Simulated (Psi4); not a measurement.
**GeF2 (SMILES [F][Ge][F]) at r2SCAN/def2-SVP (density fitting with cc-pvqz-jkfit, sweep point 5)**

Aim: the vertical electron affinity of GeF2 at r2SCAN/def2-SVP (density fitting with cc-pvqz-jkfit, sweep point 5), from 2 runs. The job is set up through a Python script.

The results are computed with Psi4 1.11.

2 further runs of the same task are left out: 2 for a known fault of the program.

**What is known from experiment.**

Gas-phase and matrix data for the germanium difluoride molecule, GeF₂

All values here are compiled in reference works and describe the single GeF₂ molecule, not the solid difluoride. The structure is the best established part. Microwave spectroscopy of the gas gives an equilibrium Ge–F bond length of 1.7321 Å [3] and an equilibrium F–Ge–F angle of 97.17° [3] or 97.15° [4]. Being equilibrium parameters, they can be set directly beside a computed energy minimum. The electric dipole moment of the gas-phase molecule is 2.61 D [2].

The electronic origin T₀₀ of the lowest-lying ³B₁ state, measured from the ¹A₁ ground state by electronic spectroscopy of the gas, is 30582.7 cm⁻¹ [5]. It connects the vibrational ground levels of the two states and is neither a vertical excitation energy nor a difference between potential minima.

For the molecule held in a matrix, two sets of stretching wavenumbers are compiled. One places the symmetric stretch ν₁ at 692 cm⁻¹ and the antisymmetric stretch ν₃ at 663 cm⁻¹ [6]; the other has 685 and 655 cm⁻¹ [7]. The sets differ by 7 to 8 cm⁻¹, but in both the symmetric stretch is the higher of the two. The bend ν₂ is given as 263 cm⁻¹ [7], a value that may come from gas-phase work rather than from a matrix. Anharmonicity lowers the observed stretching fundamentals by roughly 1% relative to computed harmonic wavenumbers.

The enthalpy of formation of the gas from the elements at 298 K is −574 ± 20 kJ/mol [1]. An uncertainty of that size, about 0.2 eV per molecule, allows only a coarse check on computed energies.

Sources

[1] a printed reference work, on enthalpies of formation of free radicals
[2] a printed reference work, on electric dipole moments of small molecules
[3] a printed reference work, on gas-phase molecular structures, bond lengths and angles
[4] a printed reference work, on gas-phase structures of small inorganic molecules
[5] a printed reference work, on spectroscopy of triatomic heavy carbene analogs
[6] a printed reference work, on vibrational frequencies of triatomic metal halide molecules
[7] a printed reference work, on vibrational frequencies of triatomic metal halides

The runs below aren't set against these values.

### Step 1. Starting point

The species is GeF2 (3 atoms), meant as a singlet with charge 0. SMILES: `[F][Ge][F]`. The coordinates come from a PBE0-D4/def2-TZVP relaxation.

Bond lengths: F1–Ge2 1.745 Å, Ge2–F3 1.745 Å. Angles: F1–Ge2–F3 97.2°.

### Step 2. A single-point energy at r2SCAN/def2-SVP (density fitting with cc-pvqz-jkfit, sweep point 5)

job.py reads:

```python
import psi4

psi4.set_memory(1600000000)
psi4.set_num_threads(1)
psi4.set_output_file('output.dat', False)

m = psi4.geometry("""
0 1
F     -0.675900    -1.101800    -0.497500
Ge     0.637500    -0.295200     0.320200
F      0.027600     1.332100     0.164100
units angstrom
symmetry c1
""")

psi4.set_options({
    'basis': 'def2-SVP',
    'puream': True,
    'scf_type': 'df',
    'dft_radial_points': 99,
    'dft_spherical_points': 590,
    'df_basis_scf': 'cc-pvqz-jkfit',
})

e = psi4.energy('R2SCAN', molecule=m)
print('E =', round(e, 9))
```

Run with:

```sh
$ python job.py
```

output.dat:

```text
[...]
  Running in c1 symmetry.
[...]
  Nuclear repulsion =  191.062717603408373
[...]
  Multiplicity = 1
[...]
  Nalpha       = 25
  Nbeta        = 25
[...]
    Number of basis functions: 60
[...]
   @DF-RKS iter   1: -2275.11937277881179   -2.42714e+00   3.86531e-02 DIIS/ADIIS
[...]
   @DF-RKS iter   8: -2276.25141054139340   -2.40020e-08   4.99548e-07 DIIS
[...]
    Orbital Energies [Eh]
    ---------------------
    Doubly Occupied:
       1A   -398.162372     2A    -49.625975     3A    -44.128868
       4A    -44.127055     5A    -44.126246     6A    -24.473376
       7A    -24.473306     8A     -6.211291     9A     -4.368937
      10A     -4.363947    11A     -4.360041    12A     -1.193041
      13A     -1.187365    14A     -1.177320    15A     -1.174322
      16A     -1.170449    17A     -1.093113    18A     -1.062661
      19A     -0.507714    20A     -0.412413    21A     -0.385249
      22A     -0.383023    23A     -0.358755    24A     -0.345080
      25A     -0.287858
[...]
  @DF-RKS Final Energy: -2276.25141054139340
   => Energetics <=
    Nuclear Repulsion Energy =            191.0627176034083732
    One-Electron Energy =               -3554.0157175558988456
    Two-Electron Energy =                1186.6387634085722311
    DFT Exchange-Correlation Energy =     -99.9371739974753979
    Empirical Dispersion Energy =           0.0000000000000000
    VV10 Nonlocal Energy =                  0.0000000000000000
    Total Energy =                      -2276.2514105413933976
[...]
 Multipole Moments:
 ------------------------------------------------------------------------------------
     Multipole            Electronic (a.u.)      Nuclear  (a.u.)        Total (a.u.)
 ------------------------------------------------------------------------------------
 L = 1.  Multiply by 2.5417464519 to convert [e a0] to [Debye]
 Dipole X            :          2.8839136           -2.0857990            0.7981146
 Dipole Y            :         -1.1038706            0.7983941           -0.3054765
 Dipole Z            :         -0.0000000            0.0000000           -0.0000000
 Magnitude           :                                                    0.8545776
[...]
```

Standard output:

```text
E = -2276.251410541
```

It took 7.2 s on 1 thread of Intel Xeon Platinum 8375C at 2.90GHz (Ice Lake), shared host; peak memory 0.81 GiB.

### Step 3. The doublet anion

job.py reads:

```python
import psi4

psi4.set_memory(1600000000)
psi4.set_num_threads(1)
psi4.core.set_output_file('f2ge.out', False)

mol = psi4.geometry("""
-1 2
F     -0.675900    -1.101800    -0.497500
Ge     0.637500    -0.295200     0.320200
F      0.027600     1.332100     0.164100
symmetry c1
""")

psi4.set_options({
    'reference': 'uks',
    'puream': True,
    'scf_type': 'df',
    'dft_radial_points': 99,
    'dft_spherical_points': 590,
    'df_basis_scf': 'cc-pvqz-jkfit',
    'maxiter': 150,
})

e_tot = psi4.energy("r2scan/def2-SVP")
print(f'total energy {e_tot:.8f} hartree = {e_tot * 27.211386:.5f} eV')
```

Run with:

```sh
$ python job.py
```

f2ge.out:

```text
[...]
  Running in c1 symmetry.
[...]
  Nuclear repulsion =  191.062717603408373
[...]
  Multiplicity = 2
[...]
  Nalpha       = 26
  Nbeta        = 25
[...]
    Number of basis functions: 60
[...]
   @DF-UKS iter   1: -2274.90367871320404   -2.21145e+00   3.99154e-02 ADIIS/DIIS
[...]
   @DF-UKS iter   9: -2276.25600000152099   -1.18403e-08   4.43610e-07 DIIS
[...]
   @S^2 Observed:                7.556411527E-01
[...]
    Orbital Energies [Eh]
    ---------------------
    Alpha Occupied:
       1A   -397.855626     2A    -49.319389     3A    -43.821478
       4A    -43.821272     5A    -43.820509     6A    -24.210344
       7A    -24.210285     8A     -5.905089     9A     -4.060707
      10A     -4.057030    11A     -4.056777    12A     -0.901146
      13A     -0.886960    14A     -0.869933    15A     -0.868981
      16A     -0.867078    17A     -0.827734    18A     -0.798101
      19A     -0.248587    20A     -0.158523    21A     -0.135253
      22A     -0.131468    23A     -0.107756    24A     -0.095795
      25A     -0.030618    26A      0.112607
    Alpha Virtual:
[...]
  @DF-UKS Final Energy: -2276.25600000152099
   => Energetics <=
    Nuclear Repulsion Energy =            191.0627176034083732
    One-Electron Energy =               -3568.2151384207018054
    Two-Electron Energy =                1201.1430183719935485
    DFT Exchange-Correlation Energy =    -100.2465975562212179
    Empirical Dispersion Energy =           0.0000000000000000
    VV10 Nonlocal Energy =                  0.0000000000000000
    Total Energy =                      -2276.2560000015209880
[...]
 Multipole Moments:
 ------------------------------------------------------------------------------------
     Multipole            Electronic (a.u.)      Nuclear  (a.u.)        Total (a.u.)
 ------------------------------------------------------------------------------------
 L = 1.  Multiply by 2.5417464519 to convert [e a0] to [Debye]
 Dipole X            :          2.2242448           -2.0857990            0.1384458
 Dipole Y            :         -0.8515591            0.7983941           -0.0531650
 Dipole Z            :         -0.0000000            0.0000000           -0.0000000
 Magnitude           :                                                    0.1483029
[...]
```

Standard output:

```text
total energy -2276.25600000 hartree = -61940.08065 eV
```

Wall time 11 s (1 thread of Intel Xeon Platinum 8375C at 2.90GHz (Ice Lake), shared host); peak memory 0.81 GiB.

### Step 4. Summary of results

Level: r2SCAN/def2-SVP (density fitting with cc-pvqz-jkfit, sweep point 5).

```
                                         quantity           value
                       singlet GeF2: total energy  -2276.25141 Eh
                      singlet GeF2: dipole moment          2.17 D
                        singlet GeF2: HOMO energy        -7.83 eV
                        singlet GeF2: LUMO energy        -3.17 eV
                      singlet GeF2: HOMO–LUMO gap         4.66 eV
                      doublet anion: total energy  -2276.25600 Eh
doublet anion: HOMO energy (highest over α and β)         3.06 eV
 doublet anion: LUMO energy (lowest over α and β)         4.88 eV
                              doublet anion: ⟨S²⟩           0.756
vertical electron affinity (to the doublet anion)        0.125 eV
```

In words: At fixed nuclei the extra electron is bound by 0.12 eV (12.0 kJ/mol). The basis has no diffuse functions, so the error can be as large as this value. The HOMO (doublet anion) lies at positive energy, 3.06 eV, as semi-local functionals often give for anions; only total energies tell whether the electron is bound.
